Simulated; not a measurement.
**NaBr (SMILES [Na][Br]): levels of theory compared**

Aim: a comparison of 6 runs (B3LYP/STO-3G, SVWN5/STO-3G, UPBE0/STO-3G, UMP2/STO-3G, BCCD(T)/STO-3G, FCI/STO-3G) of NaBr. 

Program for the calculation: unnamed code.

28 further runs of the same task are left out: 5 that didn't finish, 23 set aside as unsound or not needed.

**Experimental background.**

The values below are compiled figures from reference works for the free diatomic molecule, not for the rock-salt crystal. They serve as a general guide rather than as fine tests of a calculation.

The equilibrium bond length is $250.2\ \mathrm{pm}$ for $\mathrm{Na^{79}Br}$ [3]; a rounded value of $2.50\ \text{Å}$ is also given [2].

The electric dipole moment is listed as $9.09\ \mathrm{D}$ [2], as $9.12\ \mathrm{D}$ [4] and, for $\mathrm{Na^{79}Br}$, as $30.44 \times 10^{-30}\ \mathrm{C\,m}$ [3]. All three correspond to about $9.1\ \mathrm{D}$.

For the stretching vibration, the harmonic frequency is given as $302\ \mathrm{cm^{-1}}$ [6]. The value of $298.5\ \mathrm{cm^{-1}}$ for $\mathrm{Na^{79}Br}$ [3] is listed as a fundamental but is most likely a harmonic frequency too. Anharmonicity places the true fundamental roughly 2 to 3 $\mathrm{cm^{-1}}$ below the harmonic frequency, so both values are best compared with a calculated harmonic frequency.

The dissociation energy $D_e$ of $\mathrm{Na^{79}Br}$ to neutral atoms is $360\ \mathrm{kJ\,mol^{-1}}$ [3]. An experimental bond energy of $88.5\ \mathrm{kcal\,mol^{-1}}$ [5] is higher by about $10\ \mathrm{kJ\,mol^{-1}}$. Two corrections matter in a comparison with theory. Zero-point motion makes the energy measured from the lowest vibrational level about $2\ \mathrm{kJ\,mol^{-1}}$ smaller than $D_e$. Spin-orbit splitting in the free bromine atom lowers the dissociation limit, so that a calculation without it overestimates the dissociation energy by about $15\ \mathrm{kJ\,mol^{-1}}$.

The electron affinity of the molecule is $0.788 \pm 0.01\ \mathrm{eV}$ [1]. The nuclear quadrupole coupling constant of $^{79}\mathrm{Br}$ has a magnitude of about $58\ \mathrm{MHz}$ [7], a rounded older value.

Sources

[1] a printed reference work, on electron affinities of molecules and radicals
[2] a printed reference work, on thermodynamic properties and molecular dipole moments tables
[3] a printed reference work, on ionic bonding in gas-phase alkali halide molecules
[4] a printed reference work, on molecular shape, bond polarity and dipole moments
[5] a printed reference work, on polar covalence and bond energies of gaseous halides
[6] a printed reference work, on vibrational frequencies versus valence and coordination number
[7] a printed reference work, on nuclear quadrupole coupling in diatomic halides

This is context; the session makes no direct comparison.

## 1. The molecule

NaBr has 2 atoms, charge 0, and is taken as a singlet. SMILES: `[Na][Br]`. The Br2–Na1 distance was set to 3.761 Å, away from the relaxed value.

Bond lengths: Na1–Br2 3.761 Å.

## 2. The energy at B3LYP/STO-3G (run 1)

Contents of job.yaml:

```yaml
basis:
  gaussian: {orbitals: STO-3G}
crystal:
  periodic: [false, false, false]
  atoms:
    - {symbol: Na, position_ang: [2.134241, -0.758767, 1.074731]}
    - {symbol: Br, position_ang: [-1.067110, 0.379380, -0.537360]}
hamiltonian: {xc: {name: B3LYP}}
accuracy: high
```

Run with:

```console
dft run job.yaml --threads 1 --pin off --max-ram 3480MiB --events-out events.jsonl --progress --plain --runs-dir runs
```

The program printed:

```text
Warning: RAYON_NUM_THREADS=1 ignored (pool sized by the plan → 1); use --threads N
Functional definition: B3LYP
  name "B3LYP"
  parameter a0 = 0.2
  parameter ax = 0.72
  parameter ac = 0.81
  exchange = (1 - a0 - ax)*slater_x + ax*b88_x + a0*exact_x
  correlation = (1 - ac)*vwn_rpa_c + ac*lyp_c
334 factors; integrals over basis functions are off by at most 4.4e-9 eV
mean field evaluation 1: about -73637.8058 eV, gradient 1.7e1 eV
mean field evaluation 2: about -73611.0547 eV, gradient 3.3e1 eV
mean field evaluation 4: about -73638.6796 eV, gradient 1.6e0 eV
mean field evaluation 8: about -73638.7036 eV, gradient 1.9e-2 eV
mean field evaluation 16: about -73638.7036 eV, gradient 1.6e-6 eV
mean field -73638.70362984 eV, -2706.1724442907 hartree, gradient 1.7e-8 eV, S^2 0.000000; 0 other end points of the search recorded, 0 dependent functions left out
reference -73638.70365599 eV, -2706.1724452515 hartree; 23, 23 occupied and 4, 4 virtual orbitals, 334 factors
Total energy: -73638.70365599 eV, -2706.1724452515 hartree
```

Wall time 0.7 s (1 thread of Intel Xeon 6975P-C (Granite Rapids), shared host); peak memory 0.11 GiB.

## 3. A single-point energy at SVWN5/STO-3G (run 2)

Contents of molecule.yaml:

```yaml
crystal:
  periodic: [false, false, false]
  atoms:
    - {symbol: Na, position_ang: [2.134241, -0.758767, 1.074731]}
    - {symbol: Br, position_ang: [-1.067110, 0.379380, -0.537360]}
basis:
  gaussian: {orbitals: STO-3G}
hamiltonian: {xc: {name: SVWN5}}
magnetization: {spin_polarized: false, initial_magnetization: 0}
accuracy: high
```

Run with:

```console
dft run molecule.yaml --threads 1 --pin off --max-ram 3480MiB --events-out events.jsonl --progress --plain --runs-dir runs
```

The program printed:

```text
Warning: RAYON_NUM_THREADS=1 ignored (pool sized by the plan → 1); use --threads N
Functional definition: SVWN5
  name "SVWN5"
  exchange = slater_x
  correlation = vwn5_c
334 factors; integrals over basis functions are off by at most 4.4e-9 eV
mean field evaluation 1: about -73511.5273 eV, gradient 2.2e1 eV
mean field evaluation 2: about -73483.2623 eV, gradient 4.2e1 eV
mean field evaluation 4: about -73486.2157 eV, gradient 2.6e1 eV
mean field evaluation 8: about -73512.2568 eV, gradient 8.5e0 eV
mean field evaluation 16: about -73512.9596 eV, gradient 1.4e-4 eV
mean field -73512.95964624 eV, -2701.5514381256 hartree, gradient 1.8e-8 eV, S^2 0.000000; 1 other end points of the search recorded, 0 dependent functions left out
reference -73512.95964786 eV, -2701.5514381850 hartree; 23, 23 occupied and 4, 4 virtual orbitals, 334 factors
Total energy: -73512.95964786 eV, -2701.5514381850 hartree
```

Run time: 0.54 s. Hardware: 1 thread of Intel Xeon 6975P-C (Granite Rapids), shared host; peak memory 0.1 GiB.

Runs 3 to 5 aren't shown in full; the table further down has their settings and results.

## 4. A single-point energy at FCI/STO-3G (run 6)

Contents of run.yaml:

```yaml
crystal:
  periodic: [false, false, false]
  atoms:
    - symbol: Na
      position_ang: [2.134241, -0.758767, 1.074731]
    - symbol: Br
      position_ang: [-1.067110, 0.379380, -0.537360]
basis:
  gaussian:
    orbitals: STO-3G
accuracy: high
correlation:
  method: fci
  frozen_orbitals: {Br: 9, Na: 1}
```

Run with:

```console
dft run run.yaml --threads 1 --pin off --max-ram 3480MiB --events-out events.jsonl --progress --plain --runs-dir runs
```

The program printed:

```text
Warning: RAYON_NUM_THREADS=1 ignored (pool sized by the plan → 1); use --threads N
Functional definition: HF
  name "HF"
  exchange = exact_x
  correlation = 0
334 factors; integrals over basis functions are off by at most 4.4e-9 eV
mean field evaluation 1: about -73591.8783 eV, gradient 1.1e1 eV
mean field evaluation 2: about -73591.8910 eV, gradient 1.1e1 eV
mean field evaluation 4: about -73592.1592 eV, gradient 3.8e-1 eV
mean field evaluation 8: about -73592.1633 eV, gradient 2.9e-4 eV
mean field -73592.16326510 eV, -2704.4621174325 hartree, gradient 2.2e-8 eV, S^2 0.000000; 0 other end points of the search recorded, 0 dependent functions left out
10 core orbitals not correlated: weight in the atoms' cores, before any rotation towards them, 1.000 or more for the frozen orbitals, at most 0.000 for the correlated occupied ones
reference -73592.16326510 eV, -2704.4621174325 hartree; 13, 13 occupied and 4, 4 virtual orbitals, 334 factors
state -73593.27400108 eV, -2704.5029362271 hartree
Total energy: -73593.27400108 eV, -2704.5029362271 hartree
```

Wall time 4.5 s (1 thread of Intel Xeon 6975P-C (Granite Rapids), shared host); peak memory 0.2 GiB.

## 5. Overview of the runs

| run | level | frozen core orbitals | energy (Eh) | wall time |
| --- | --- | --- | --- | --- |
| 1 | B3LYP/STO-3G | – | -2706.172445 | 0.7 s |
| 2 | SVWN5/STO-3G | – | -2701.551438 | 0.54 s |
| 3 | UPBE0/STO-3G | – | -2705.873248 | 1.4 s |
| 4 | UMP2/STO-3G | 10 | -2704.500336 | 0.2 s |
| 5 | BCCD(T)/STO-3G | 10 | -2704.503114 | 0.28 s |
| 6 | FCI/STO-3G | 10 | -2704.502936 | 4.5 s |

## 6. What came out

| quantity | value |
| --- | --- |
| run 6: total energy | -2704.50294 Eh |
| run 6: correlation energy (10 core orbitals frozen) | -40.8 mEh |

In words: Against full CI in this basis: UMP2 +2.6 mEh; BCCD(T) -0.2 mEh. Totals of different functionals can't be ranked against each other. In runs 1, 2, 3, 4, 5, 6 the basis is minimal, so the values are rough. All runs together took 7.7 s, the longest 4.5 s.
